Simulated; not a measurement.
# SOF2: one species, many methods

Aim: compute SOF2 with functionals from several rungs and with coupled cluster. The yardstick is the atomisation energy at the CCSD(T) limit.

Method: functionals in def2-TZVPP, the program's frozen cores in correlated methods; program: unnamed code, Gaussian basis.

Plan: LDA (SPW92), PBE-D4, revPBE-D4, BLYP-D4, r2SCAN-D4, B97M-V, PBE0-D4, B3LYP-D4, r2SCANh-D4, r2SCAN0-D4, HSE06-D4, BHLYP-D4, CAM-B3LYP-D4, LC-ωPBE, ωB97X-V, ωB97M-V, B2PLYP, PBE-QIDH; CCSD(T)/def2-SVP; CCSD(T)/def2-TZVPP; MP2/def2-QZVPP; extrapolation to the limit; RPA on PBE.

## Step 1: Structure used throughout

An earlier PBE0-D4 in a triple-zeta def2 set relaxation fixed the geometry.

4 atoms, charge 0, spin multiplicity 1.

Atoms are counted from 1 here; the program's logs count them from 0.

Bond lengths: O1–S2 1.419 Å, S2–F3 1.588 Å, S2–F4 1.588 Å. Angles: O1–S2–F3 106.5°, O1–S2–F4 106.5°, F3–S2–F4 93.0°.

## Step 2: LDA

This LDA is Slater exchange with PW92 correlation.

File in.yaml:

```yaml
crystal:
  periodic: [false, false, false]
  atoms:
    - {symbol: O, position_ang: [0.932398, 0.066621, -1.017848]}
    - {symbol: S, position_ang: [-0.151269, -0.426192, -0.245659]}
    - {symbol: F, position_ang: [-1.124430, 0.804198, 0.000357]}
    - {symbol: F, position_ang: [0.343312, -0.444627, 1.263140]}
basis:
  gaussian: {orbitals: def2-TZVPP}
hamiltonian: {xc: lda}
output: {orbitals: {seedname: orbitals}}
```

The runs that follow: PBE-D4 (GGA); revPBE-D4 (GGA); BLYP-D4 (GGA); r2SCAN-D4 (meta-GGA); B97M-V (meta-GGA); PBE0-D4 (hybrid); B3LYP-D4 (hybrid); r2SCANh-D4 (hybrid); r2SCAN0-D4 (hybrid); HSE06-D4 (hybrid); BHLYP-D4 (hybrid); CAM-B3LYP-D4 (range-separated); LC-ωPBE-D4 (range-separated); ωB97X-V (range-separated); ωB97M-V (range-separated); B2PLYP (double hybrid); PBE-QIDH (double hybrid); CCSD(T) in def2-SVP; CCSD(T) in def2-TZVPP; MP2 in def2-QZVPP; RPA on PBE orbitals.

Q: Predict the results of all the runs planned. Wanted: atomisation energy, CCSD(T)/CBS; farthest beyond LDA; mean size of error, GGA; mean size of error, meta-GGA; mean size of error, hybrid; mean size of error, range-separated; mean size of error, double hybrid; gap, smallest and largest; T1 diagnostic.

**Answer**, as computed:

```
                               quantity                                      value
        atomisation energy, CCSD(T)/CBS                             307.8 kcal/mol
functionals within 1.5 kcal/mol (0.5 %)                   B97M-V, LC-ωPBE, ωB97X-V
                    farthest beyond LDA                  BHLYP-D4 (-41.0 kcal/mol)
                mean size of error, GGA                              14.1 kcal/mol
           mean size of error, meta-GGA                               2.9 kcal/mol
             mean size of error, hybrid                              12.7 kcal/mol
    mean size of error, range-separated                               1.3 kcal/mol
      mean size of error, double hybrid                               9.1 kcal/mol
              gap, smallest and largest  5.88 eV (LDA (SPW92)), 13.79 eV (LC-ωPBE)
                          T1 diagnostic                                     0.0172
triples share of the correlation energy                                      3.8 %
```

The LDA atomisation energy is off by 97.3 kcal/mol (32 %): it overbinds. PBE-D4 is off by +25.7 kcal/mol. Double hybrids carry the basis error of their MP2 part in triple zeta, and no dispersion term here, so their miss is partly the set-up's. Taken by rung, range-separated functionals do best (1.3 kcal/mol on average) and GGA ones worst beyond LDA (14.1 kcal/mol). RPA and LDA stand outside this count. The reference freezes the cores and leaves out relativity and excitations past (T), so misses under about 1.5 kcal/mol can't be ranked. Hartree-Fock recovers 48 % of the binding; the rest is correlation. CCSD(T) in def2-SVP is off by -66.6 kcal/mol, worse than the median functional, from the basis alone. Orbital gaps span 5.9 to 13.8 eV; exact exchange widens them.

**Sources of the measured values.**

Rotational spectroscopy of the gas gives, in the A-reduction, $A = 8614.8$ MHz, $B = 8356.95$ MHz and $C = 4952.94$ MHz, as compiled in a reference work [4]. These constants include vibrational averaging, which usually leaves them a few tenths of a percent below those of the static equilibrium structure. That difference far exceeds the last digits quoted, so a calculation without vibrational corrections should not be judged by them.

The molecule is pyramidal, with sulfur at the apex. Compiled bond lengths are $141.2$ pm for S–O [1] and $1.585 \pm 0.005$ Å for S–F [2]. The F–S–O angle is $106.8^\circ$ [1] and the F–S–F angle $92.8 \pm 1^\circ$ [2]. A rigid molecule built from these four values, with the most abundant isotopes, reproduces the three rotational constants to roughly $0.1\,\%$. This shows that the figures are mutually consistent, but not that they are independent.

The total dipole moment is $1.63$ D, also a compiled value [3]. By symmetry it lies in the mirror plane that contains the S–O bond.

The F 1s binding energy depends most on an outside calibration. Gas-phase photoelectron spectroscopy with Mg K$\alpha$ radiation puts it at $693.6$ eV, on a scale where F 1s of CHF$_3$ lies at $694.4$ eV [5]. Any revision of that reference moves the value equally. A Hartree–Fock orbital energy omits the relaxation around the core hole and so overestimates the binding energy.

Sources

[1] a printed reference work, on bond angles and electron pair repulsion in molecules
[2] a printed reference work, on bond lengths and angles of inorganic molecules
[3] a printed reference work, on dielectric and dipole properties of inorganic substances
[4] a printed reference work, on rotational and centrifugal distortion constants of asymmetric rotors
[5] a printed reference work, on fluorine core-level binding energies from photoelectron spectroscopy

Timing: 21 of the runs behind this (inputs of 4 atoms) took 0.5 to 5.5 s of wall time each (median 1.4 s), on 2 threads (processor not recorded). Among them: BLYP-D4/def2-TZVPP single point, 0.65 s; LC-wPBE-D4/def2-TZVPP single point, 0.9 s; BHLYP-D4/def2-TZVPP single point, 1 s; r2SCAN0-D4/def2-TZVPP single point, 1.6 s; B97M-V/def2-TZVPP single point, 2.1 s; CCSD(T)/def2-TZVPP single point, 5.5 s. The times give a sense of scale, and aren't a controlled comparison. The program was a development build.
